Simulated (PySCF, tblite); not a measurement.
# silane (SiH₄): dynamics, then NMR shifts and electronic excitations on frames

How do NMR shifts and electronic excitations of silane (SiH₄) (`[SiH4]`) change as the atoms move?

The runs use tblite 0.8.0 and PySCF 2.14.0, with density-fitted response routines of our own; the level of theory stands in each step. All values are computed, except where a source is named. Atoms are numbered from 0 throughout.

**What is known from experiment.**

All values here are for the gas-phase molecule and come from reference works, so they suit general comparison rather than fine tests. The Si–H bond length is given as 1.480 ± 0.005 Å [3], with 1.479 Å [1] and 1.481 Å [2] beside it.

The vibrational fundamentals include the symmetric stretch ν₁ (a₁) at 2187.0 cm⁻¹, the antisymmetric stretch ν₃ (t₂) at 2190.6 cm⁻¹ and the bend ν₄ (t₂) at 914.2 cm⁻¹ [7]. Anharmonicity puts the observed stretches roughly 80 cm⁻¹ below harmonic frequencies, far more than the gap between the two.

The standard enthalpy of formation of the gas is 34.3 kJ/mol [4]; another compilation gives 8.2 kcal/mol at 298.15 K [6], which is the same value within rounding. Relative to a static reaction energy from solid silicon and H₂, zero-point motion raises the enthalpy by about 20 kJ/mol, and thermal terms at room temperature lower it by about 10 kJ/mol.

The first ionisation energy is 11.00 ± 0.02 eV [10]. This corresponds to the adiabatic threshold; vertical ionisation lies more than 1 eV higher, because the cation distorts strongly from the tetrahedral shape.

For the Si 2p core level, Rydberg series limits in soft X-ray absorption lie at 107.2 eV (2p₃/₂) and 107.8 eV (2p₁/₂) [9]. The difference of 0.6 eV is the spin-orbit splitting. Photoelectron spectroscopy gives a Si 2p binding energy of 107.1 eV [12], slightly below both limits.

Gas-kinetic measurements give Arrhenius activation energies for hydrogen abstraction. For attack by CF₃ they are 4.9 kcal/mol with SiH₄ and 6.0 kcal/mol with SiD₄; for CH₃ they are 6.9 and 8.2 kcal/mol [8]. Deuteration thus raises the activation energy by 1.1 and 1.3 kcal/mol, in the direction expected from the lower zero-point energy of the Si–D bond. These are fitted rate parameters, not classical barrier heights.

The remaining values are less secure. The bend ν₂ (e) is listed at 974.6 cm⁻¹ [7], a little above the usual value of about 970 cm⁻¹. Stretching frequencies of 2180 cm⁻¹ (symmetric) and 2183 cm⁻¹ (antisymmetric) [1] are old and several cm⁻¹ too low. A formation enthalpy of 30.54 kJ/mol [5] is likewise an older figure, below the now usual 34 kJ/mol. The average dipole polarizability of 5.44 × 10⁻²⁴ cm³ [11] is unusually high, the usual value being about 4.8 × 10⁻²⁴ cm³.

Sources

[1] a printed reference work, on XH stretching frequencies of simple hydrides
[2] a printed reference work, on equilibrium geometries of small hydride molecules
[3] a printed reference work, on bond lengths and angles of inorganic molecules
[4] a printed reference work, on standard thermodynamic data of inorganic substances
[5] a printed reference work, on standard thermochemical data of inorganic and organic substances
[6] a printed reference work, on standard thermochemical properties of inorganic compounds
[7] a printed reference work, on vibrational frequencies of small polyatomic molecules
[8] a printed reference work, on gas-phase hydrogen abstraction by radicals from silanes
[9] a printed reference work, on synchrotron absorption and photoionization spectroscopy of molecules
[10] a printed reference work, on ionisation energies of gas-phase atoms and small molecules
[11] a printed reference work, on average electric dipole polarizabilities of molecules
[12] a printed reference work, on core-level binding energies from photoelectron spectroscopy

This is context; the session makes no direct comparison.

**1. Starting geometry**

5 atoms, charge 0, multiplicity 1; geometry from: GFN2-xTB.

Bonds of the start (Å): Si0–H1 1.46, Si0–H2 1.46, Si0–H3 1.46, Si0–H4 1.46.

**2. Thermal motion with GFN2-xTB**

The job: settings as JSON, then the geometry in Å.

```
{"job": {"kind": "md", "xc": "GFN2-xTB", "basis": "xTB", "temperature": 400, "steps": 2000, "every": 50, "frames": 5}, "charge": 0, "multiplicity": 1}
Si     0.001729     0.000515    -0.003328
H     -0.332117     1.236594    -0.706462
H     -0.687910    -1.120618    -0.636648
H      1.444413    -0.220143    -0.062689
H     -0.417493     0.106504     1.391942
```

Level: GFN2-xTB Langevin dynamics, gas phase.

On the command line:

```bash
OMP_NUM_THREADS=1 python probes_run.py task.json out
```

This one command runs all jobs of the session in turn.

What it wrote:

```text
t/fs     T/K      E/eV
    0.0   155.2   -102.42069
   25.0   336.5   -102.36224
   50.0   372.4   -102.25699
   75.0   298.4   -102.19368
  100.0   507.2   -102.28343
  125.0   646.3   -102.31007
  150.0   646.1   -102.26636
  175.0   724.8   -102.14990
  200.0   664.4   -102.20828
  225.0   561.4   -102.11639
  250.0   294.3   -102.15403
  275.0   455.5   -102.32189
  300.0   424.8   -102.33012
  325.0   415.2   -102.32483
  350.0   246.8   -102.30135
  375.0   451.1   -102.29309
  400.0   270.1   -102.23147
  425.0   431.7   -102.31006
  450.0   446.7   -102.29749
  475.0   435.2   -102.28586
  500.0   258.6   -102.31947
  525.0   380.7   -102.33685
  550.0   343.1   -102.34430
  575.0   474.6   -102.37514
  600.0   477.4   -102.28369
  625.0   319.7   -102.27741
  650.0   450.6   -102.31398
  675.0   304.0   -102.28066
  700.0   495.1   -102.30403
  725.0   383.2   -102.27530
  750.0   155.5   -102.23480
  775.0   151.1   -102.16378
  800.0   219.8   -102.30774
  825.0   297.4   -102.36619
  850.0   256.7   -102.26256
  875.0   330.3   -102.28631
  900.0   291.9   -102.26217
  925.0   547.2   -102.33814
  950.0   617.1   -102.35297
  975.0   439.3   -102.22983
 1000.0   493.9   -102.25768
```

Distance from the start (root mean square after alignment): 0 fs 0.00 Å, 200 fs 0.15 Å, 400 fs 0.12 Å, 600 fs 0.12 Å, 800 fs 0.10 Å, 1000 fs 0.11 Å.

Positions (Å) and forces (eV/Å) at 1000 fs:

```xyz
5

Si   -0.630   -0.050   -0.709   -0.208   -0.910    1.565
H    -0.868    1.265   -0.088    0.063   -0.139   -0.451
H     0.272   -0.186   -1.823   -0.002    0.247   -0.424
H     0.012   -0.868    0.372    0.022    0.379   -0.283
H    -1.886   -0.829   -0.785    0.125    0.423   -0.408
```

**3. Shielding tensors: 250 fs, PBE0/pcSseg-1**

The job: settings as JSON, then the geometry in Å.

```
{"job": {"kind": "nmr", "xc": "PBE0", "basis": "pcSseg-1", "pop": false}, "charge": 0, "multiplicity": 1}
Si    -0.737800     0.361600     0.450300
H      0.118300    -0.228300    -0.711900
H      0.069400     1.246700     1.390200
H     -1.729000     1.338300     0.012900
H     -1.291300    -0.943600     0.840800
```

Method: GIAO PBE0/pcSseg-1 NMR shielding, non-relativistic, gas phase.

What it wrote:

```text
coarse grid: 4104 points
cycle   1  E = -291.7169628454  dE = -2.874e-01  |g| = 8.121e-02  |ddm| = 1.709e+00
cycle   2  E = -291.7183335578  dE = -1.371e-03  |g| = 3.443e-02  |ddm| = 1.311e-01
cycle   3  E = -291.7185016277  dE = -1.681e-04  |g| = 5.759e-03  |ddm| = 3.489e-02
cycle   4  E = -291.7185090222  dE = -7.395e-06  |g| = 9.730e-04  |ddm| = 8.575e-03
final grid: 33416 points
cycle   5  E = -291.7238184542  dE = -2.624e-06  |g| = 1.359e-03  |ddm| = 4.549e-03
cycle   6  E = -291.7238186010  dE = -1.468e-07  |g| = 8.217e-04  |ddm| = 1.953e-03
cycle   7  E = -291.7238187172  dE = -1.162e-07  |g| = 3.710e-05  |ddm| = 8.268e-04
cycle   8  E = -291.7238187176  dE = -4.089e-10  |g| = 5.066e-06  |ddm| = 5.987e-05
converged SCF energy = -291.7238187176

GIAO shielding tensors (ppm)
atom      isotropic    diamagn.    paramagn.     s11        s22        s33       span
  0 Si     456.251     878.683    -422.433    387.894    475.409    505.449    117.555
  1 H       26.744      27.981      -1.237     24.326     24.842     31.064      6.738
  2 H       27.117      27.988      -0.871     24.649     25.043     31.659      7.010
  3 H       28.084      28.970      -0.886     25.355     25.862     33.033      7.678
  4 H       27.585      28.609      -1.024     25.019     25.482     32.253      7.233
```

It took 1.6 s on 1 thread of Arm Neoverse N1, shared host; peak memory 0.25 GiB.

Shifts follow as δ = σ(reference) − σ, with reference shieldings (ppm) from runs at the same level and on the same kind of geometry: ¹H TMS 31.72, ²⁹Si TMS 349.2. The references are single molecules in the gas phase. Each atom is listed at this fixed geometry, with no averaging over motion; a spectrum would average atoms that exchange fast.

```
atoms            environment  σ (ppm)  δ (ppm)
   H1  hydrogen on a silicon    26.74     4.97
   H2  hydrogen on a silicon    27.12     4.60
   H4  hydrogen on a silicon    27.58     4.13
   H3  hydrogen on a silicon    28.08     3.63
  Si0  silicon bonded to 4 H    456.3   -107.1
```

**4. Ultraviolet spectrum: 250 fs, PBE0/def2-SVPD**

The job: settings as JSON, then the geometry in Å.

```
{"job": {"kind": "uv", "xc": "PBE0", "basis": "def2-SVPD", "nstates": 5, "ntriplets": 0}, "charge": 0, "multiplicity": 1}
Si    -0.737800     0.361600     0.450300
H      0.118300    -0.228300    -0.711900
H      0.069400     1.246700     1.390200
H     -1.729000     1.338300     0.012900
H     -1.291300    -0.943600     0.840800
```

Level: TDDFT PBE0/def2-SVPD, vertical, gas phase, core orbitals frozen in the response.

What it wrote:

```text
coarse grid: 4104 points
cycle   1  E = -291.6063173006  dE = -2.886e-01  |g| = 7.556e-02  |ddm| = 1.772e+00
cycle   2  E = -291.6078025397  dE = -1.485e-03  |g| = 2.164e-02  |ddm| = 2.133e-01
cycle   3  E = -291.6079630178  dE = -1.605e-04  |g| = 6.916e-03  |ddm| = 6.526e-02
cycle   4  E = -291.6079812446  dE = -1.823e-05  |g| = 5.724e-04  |ddm| = 1.227e-02
cycle   5  E = -291.6079814062  dE = -1.616e-07  |g| = 1.412e-04  |ddm| = 2.546e-03
final grid: 33416 points
cycle   6  E = -291.6436864319  dE = -1.732e-06  |g| = 1.899e-04  |ddm| = 1.135e-02
cycle   7  E = -291.6436864500  dE = -1.810e-08  |g| = 5.059e-05  |ddm| = 6.811e-04
cycle   8  E = -291.6436864512  dE = -1.224e-09  |g| = 1.500e-05  |ddm| = 1.202e-04
cycle   9  E = -291.6436864514  dE = -1.147e-10  |g| = 1.933e-06  |ddm| = 3.288e-05
converged SCF energy = -291.6436864514

Static polarisability (au): isotropic 32.650, principal 31.037 32.024 34.890

Singlet excitations
state   eV       nm        f      main configurations
  1   8.2177    150.9   0.01148   H->L 0.65, H->L+2 0.26
  2   8.4589    146.6   0.00127   H-1->L 0.32, H-1->L+1 0.32, H->L 0.20
  3   8.5565    144.9   0.12802   H->L+1 0.67, H->L+2 0.24, H->L 0.08
  4   8.8813    139.6   0.11159   H-1->L+1 0.56, H-1->L 0.42
  5   8.9536    138.5   0.07116   H->L+2 0.33, H-1->L+2 0.23, H->L+1 0.19
```

It took 1.6 s on 1 thread of Arm Neoverse N1, shared host; peak memory 0.28 GiB.

Frontier orbitals and where they lie:

```
orbital      eV                       atoms
 HOMO−3  -15.25  Si0 43 %, H3 16 %, H4 16 %
 HOMO−2  -10.47  Si0 43 %, H4 22 %, H2 14 %
 HOMO−1   -9.62  Si0 44 %, H3 26 %, H2 23 %
   HOMO   -9.20  Si0 44 %, H1 32 %, H4 17 %
   LUMO    0.42  Si0 53 %, H2 20 %, H4 18 %
 LUMO+1    0.51  Si0 60 %, H1 17 %, H3 11 %
 LUMO+2    0.89  Si0 56 %, H4 13 %, H3 13 %
```

With each of the 5 states as a Gaussian band of 0.4 eV half-width at 1/e, the curve within the window shown has maxima at 141 nm (ε 10,000) L/(mol cm). Beyond the last state computed it falls off for lack of states. The curve at chosen wavelengths:

```
 nm  ε (L/mol/cm)
134          3792
135          5042
136          6355
137          7627
138          8749
140         10223
141         10492
142         10448
143         10121
144          9554
145          8802
146          7920
147          6964
149          5032
150          4139
151          3332
152          2628
153          2032
154          1543
155          1151
156           845
158           434
159           305
160           211
161           144
162            97
```

Further results of this job:

```
           property  computed
  dipole moment (D)      0.31
polarisability (Å³)      4.84
 HOMO–LUMO gap (eV)      9.62
      −ε(HOMO) (eV)      9.20
```

**5. NMR shieldings: 425 fs, PBE0/pcSseg-1**

The job: settings as JSON, then the geometry in Å.

```
{"job": {"kind": "nmr", "xc": "PBE0", "basis": "pcSseg-1", "pop": false}, "charge": 0, "multiplicity": 1}
Si    -1.033900     0.225900     0.591200
H     -0.313100     1.186400    -0.232500
H     -2.108700    -0.198200    -0.309200
H     -0.354500    -0.961300     1.070700
H     -1.712700     0.705900     1.745800
```

Method: GIAO PBE0/pcSseg-1 NMR shielding, non-relativistic, gas phase.

What it wrote:

```text
coarse grid: 4104 points
cycle   1  E = -291.7207820702  dE = -2.299e-01  |g| = 7.938e-02  |ddm| = 1.730e+00
cycle   2  E = -291.7224571901  dE = -1.675e-03  |g| = 2.821e-02  |ddm| = 1.558e-01
cycle   3  E = -291.7226246069  dE = -1.674e-04  |g| = 4.341e-03  |ddm| = 3.171e-02
cycle   4  E = -291.7226295136  dE = -4.907e-06  |g| = 7.414e-04  |ddm| = 7.418e-03
final grid: 33416 points
cycle   5  E = -291.7273259617  dE = -3.159e-06  |g| = 1.128e-03  |ddm| = 5.176e-03
cycle   6  E = -291.7273260736  dE = -1.119e-07  |g| = 6.640e-04  |ddm| = 1.733e-03
cycle   7  E = -291.7273261468  dE = -7.311e-08  |g| = 2.526e-05  |ddm| = 6.551e-04
cycle   8  E = -291.7273261469  dE = -1.468e-10  |g| = 3.158e-06  |ddm| = 4.348e-05
converged SCF energy = -291.7273261469

GIAO shielding tensors (ppm)
atom      isotropic    diamagn.    paramagn.     s11        s22        s33       span
  0 Si     467.611     879.478    -411.867    430.557    481.359    490.915     60.358
  1 H       28.249      28.922      -0.673     25.715     25.862     33.171      7.455
  2 H       28.321      28.962      -0.640     25.771     26.064     33.129      7.358
  3 H       28.455      29.213      -0.758     25.758     26.111     33.497      7.739
  4 H       28.831      29.336      -0.505     26.108     26.404     33.981      7.874
```

It took 1.1 s on 1 thread of Arm Neoverse N1, shared host; peak memory 0.28 GiB.

This run: δ Si0 -118.5, H1 3.47, H2 3.40 ppm.

**6. TDDFT and polarisability: 425 fs, PBE0/def2-SVPD**

The job: settings as JSON, then the geometry in Å.

```
{"job": {"kind": "uv", "xc": "PBE0", "basis": "def2-SVPD", "nstates": 5, "ntriplets": 0}, "charge": 0, "multiplicity": 1}
Si    -1.033900     0.225900     0.591200
H     -0.313100     1.186400    -0.232500
H     -2.108700    -0.198200    -0.309200
H     -0.354500    -0.961300     1.070700
H     -1.712700     0.705900     1.745800
```

With the program's defaults for keys left out, this is: TDDFT PBE0/def2-SVPD, vertical, gas phase, core orbitals frozen in the response.

What it wrote:

```text
coarse grid: 4104 points
cycle   1  E = -291.6096044551  dE = -2.303e-01  |g| = 7.690e-02  |ddm| = 1.897e+00
cycle   2  E = -291.6113607210  dE = -1.756e-03  |g| = 2.203e-02  |ddm| = 2.643e-01
cycle   3  E = -291.6115636002  dE = -2.029e-04  |g| = 6.050e-03  |ddm| = 6.671e-02
cycle   4  E = -291.6115802384  dE = -1.664e-05  |g| = 4.597e-04  |ddm| = 1.311e-02
cycle   5  E = -291.6115803439  dE = -1.055e-07  |g| = 1.398e-04  |ddm| = 2.874e-03
final grid: 33416 points
cycle   6  E = -291.6466391643  dE = -1.877e-06  |g| = 2.019e-04  |ddm| = 1.800e-02
cycle   7  E = -291.6466391810  dE = -1.678e-08  |g| = 6.774e-05  |ddm| = 9.177e-04
cycle   8  E = -291.6466391831  dE = -2.071e-09  |g| = 2.108e-05  |ddm| = 1.682e-04
cycle   9  E = -291.6466391833  dE = -1.868e-10  |g| = 1.409e-06  |ddm| = 4.482e-05
converged SCF energy = -291.6466391833

Static polarisability (au): isotropic 30.473, principal 29.707 30.376 31.335

Singlet excitations
state   eV       nm        f      main configurations
  1   8.8056    140.8   0.02688   H->L 0.49, H->L+2 0.30, H-1->L+1 0.16
  2   8.9045    139.2   0.04733   H->L 0.50, H->L+2 0.29, H-1->L+1 0.15
  3   9.0942    136.3   0.02709   H->L+2 0.35, H-1->L+1 0.31, H-1->L 0.17
  4   9.2144    134.6   0.10841   H-1->L 0.65, H->L+1 0.19, H-1->L+1 0.11
  5   9.2972    133.4   0.11152   H->L+1 0.39, H-1->L+1 0.22, H->L+3 0.17
```

Wall time 1.5 s (1 thread of Arm Neoverse N1, shared host); peak memory 0.28 GiB.

In short: HOMO -9.50 eV, LUMO 0.59 eV; lowest singlet 8.81 eV.

**7. NMR shieldings: 625 fs, PBE0/pcSseg-1**

The job: settings as JSON, then the geometry in Å.

```
{"job": {"kind": "nmr", "xc": "PBE0", "basis": "pcSseg-1", "pop": false}, "charge": 0, "multiplicity": 1}
Si    -0.700100    -0.116300    -0.718100
H     -2.041500     0.253500    -1.214000
H     -0.639300    -1.593700    -1.013200
H      0.324600     0.712700    -1.344900
H     -0.271700     0.016500     0.718900
```

Method: GIAO PBE0/pcSseg-1 NMR shielding, non-relativistic, gas phase.

What it wrote:

```text
coarse grid: 4104 points
cycle   1  E = -291.7213847659  dE = -2.758e-01  |g| = 7.856e-02  |ddm| = 1.712e+00
cycle   2  E = -291.7227447004  dE = -1.360e-03  |g| = 3.080e-02  |ddm| = 1.323e-01
cycle   3  E = -291.7228667418  dE = -1.220e-04  |g| = 5.380e-03  |ddm| = 2.964e-02
cycle   4  E = -291.7228726250  dE = -5.883e-06  |g| = 8.851e-04  |ddm| = 7.922e-03
final grid: 33416 points
cycle   5  E = -291.7281857426  dE = -2.721e-06  |g| = 1.298e-03  |ddm| = 5.314e-03
cycle   6  E = -291.7281858801  dE = -1.374e-07  |g| = 7.722e-04  |ddm| = 1.898e-03
cycle   7  E = -291.7281859796  dE = -9.953e-08  |g| = 3.394e-05  |ddm| = 7.642e-04
cycle   8  E = -291.7281859799  dE = -3.201e-10  |g| = 4.355e-06  |ddm| = 6.026e-05
converged SCF energy = -291.7281859799

GIAO shielding tensors (ppm)
atom      isotropic    diamagn.    paramagn.     s11        s22        s33       span
  0 Si     457.455     878.942    -421.487    411.992    447.633    512.740    100.749
  1 H       27.782      28.474      -0.692     25.238     25.597     32.512      7.274
  2 H       27.531      28.368      -0.837     24.978     25.467     32.147      7.170
  3 H       28.105      29.163      -1.058     25.418     25.945     32.952      7.534
  4 H       27.362      28.555      -1.193     24.963     25.256     31.866      6.903
```

It took 1.1 s on 1 thread of Arm Neoverse N1, shared host; peak memory 0.28 GiB.

In short: δ Si0 -108.3, H4 4.36, H2 4.19 ppm.

**8. Excited states and response: 625 fs, PBE0/def2-SVPD**

The job: settings as JSON, then the geometry in Å.

```
{"job": {"kind": "uv", "xc": "PBE0", "basis": "def2-SVPD", "nstates": 5, "ntriplets": 0}, "charge": 0, "multiplicity": 1}
Si    -0.700100    -0.116300    -0.718100
H     -2.041500     0.253500    -1.214000
H     -0.639300    -1.593700    -1.013200
H      0.324600     0.712700    -1.344900
H     -0.271700     0.016500     0.718900
```

With the program's defaults for keys left out, this is: TDDFT PBE0/def2-SVPD, vertical, gas phase, core orbitals frozen in the response.

What it wrote:

```text
coarse grid: 4104 points
cycle   1  E = -291.6105892847  dE = -2.768e-01  |g| = 7.365e-02  |ddm| = 1.795e+00
cycle   2  E = -291.6120488844  dE = -1.460e-03  |g| = 1.837e-02  |ddm| = 2.213e-01
cycle   3  E = -291.6121618576  dE = -1.130e-04  |g| = 6.145e-03  |ddm| = 6.199e-02
cycle   4  E = -291.6121760318  dE = -1.417e-05  |g| = 5.238e-04  |ddm| = 1.097e-02
cycle   5  E = -291.6121761690  dE = -1.372e-07  |g| = 1.138e-04  |ddm| = 2.574e-03
final grid: 33416 points
cycle   6  E = -291.6478521997  dE = -1.660e-06  |g| = 1.975e-04  |ddm| = 9.731e-03
cycle   7  E = -291.6478522190  dE = -1.930e-08  |g| = 5.147e-05  |ddm| = 6.902e-04
cycle   8  E = -291.6478522203  dE = -1.298e-09  |g| = 2.050e-05  |ddm| = 1.451e-04
cycle   9  E = -291.6478522205  dE = -1.913e-10  |g| = 1.670e-06  |ddm| = 4.394e-05
converged SCF energy = -291.6478522205

Static polarisability (au): isotropic 31.932, principal 30.416 32.132 33.248

Singlet excitations
state   eV       nm        f      main configurations
  1   8.3364    148.7   0.00639   H->L 0.94
  2   8.6112    144.0   0.05989   H->L+1 0.47, H-1->L 0.31, H->L+2 0.17
  3   8.6474    143.4   0.06686   H->L+1 0.48, H-1->L 0.27, H->L+2 0.20
  4   9.0666    136.7   0.00143   H-2->L 0.52, H->L+3 0.38
  5   9.1677    135.2   0.08244   H-1->L+1 0.68, H-1->L 0.18
```

It took 1.5 s on 1 thread of Arm Neoverse N1, shared host; peak memory 0.28 GiB.

In short: HOMO -9.28 eV, LUMO 0.39 eV; lowest singlet 8.34 eV.

**9. Nuclear shieldings: 800 fs, PBE0/pcSseg-1**

The job: settings as JSON, then the geometry in Å.

```
{"job": {"kind": "nmr", "xc": "PBE0", "basis": "pcSseg-1", "pop": false}, "charge": 0, "multiplicity": 1}
Si    -0.714000    -0.478700    -1.301100
H     -1.395100     0.671600    -0.565800
H     -1.450300    -1.680500    -0.860500
H     -0.936300    -0.455500    -2.793500
H      0.729400    -0.369600    -1.131200
```

With the program's defaults for keys left out, this is: GIAO PBE0/pcSseg-1 NMR shielding, non-relativistic, gas phase.

What it wrote:

```text
coarse grid: 4104 points
cycle   1  E = -291.7238871208  dE = -2.838e-01  |g| = 7.811e-02  |ddm| = 1.707e+00
cycle   2  E = -291.7252071391  dE = -1.320e-03  |g| = 3.091e-02  |ddm| = 1.311e-01
cycle   3  E = -291.7253257742  dE = -1.186e-04  |g| = 5.403e-03  |ddm| = 2.924e-02
cycle   4  E = -291.7253317452  dE = -5.971e-06  |g| = 8.846e-04  |ddm| = 8.039e-03
final grid: 33416 points
cycle   5  E = -291.7305956602  dE = -2.709e-06  |g| = 1.279e-03  |ddm| = 5.329e-03
cycle   6  E = -291.7305957896  dE = -1.294e-07  |g| = 7.586e-04  |ddm| = 1.882e-03
cycle   7  E = -291.7305958842  dE = -9.456e-08  |g| = 3.438e-05  |ddm| = 7.473e-04
cycle   8  E = -291.7305958845  dE = -3.331e-10  |g| = 4.378e-06  |ddm| = 6.229e-05
converged SCF energy = -291.7305958845

GIAO shielding tensors (ppm)
atom      isotropic    diamagn.    paramagn.     s11        s22        s33       span
  0 Si     456.061     878.516    -422.455    430.804    439.904    497.473     66.669
  1 H       27.323      27.990      -0.667     24.865     25.243     31.861      6.996
  2 H       27.781      28.495      -0.713     25.350     25.554     32.440      7.090
  3 H       27.518      27.713      -0.195     25.079     25.410     32.065      6.986
  4 H       28.074      29.113      -1.040     25.543     25.795     32.884      7.341
```

It took 1.1 s on 1 thread of Arm Neoverse N1, shared host; peak memory 0.28 GiB.

Key values: δ Si0 -106.9, H1 4.39, H3 4.20 ppm.

[end of part 1 of 2]
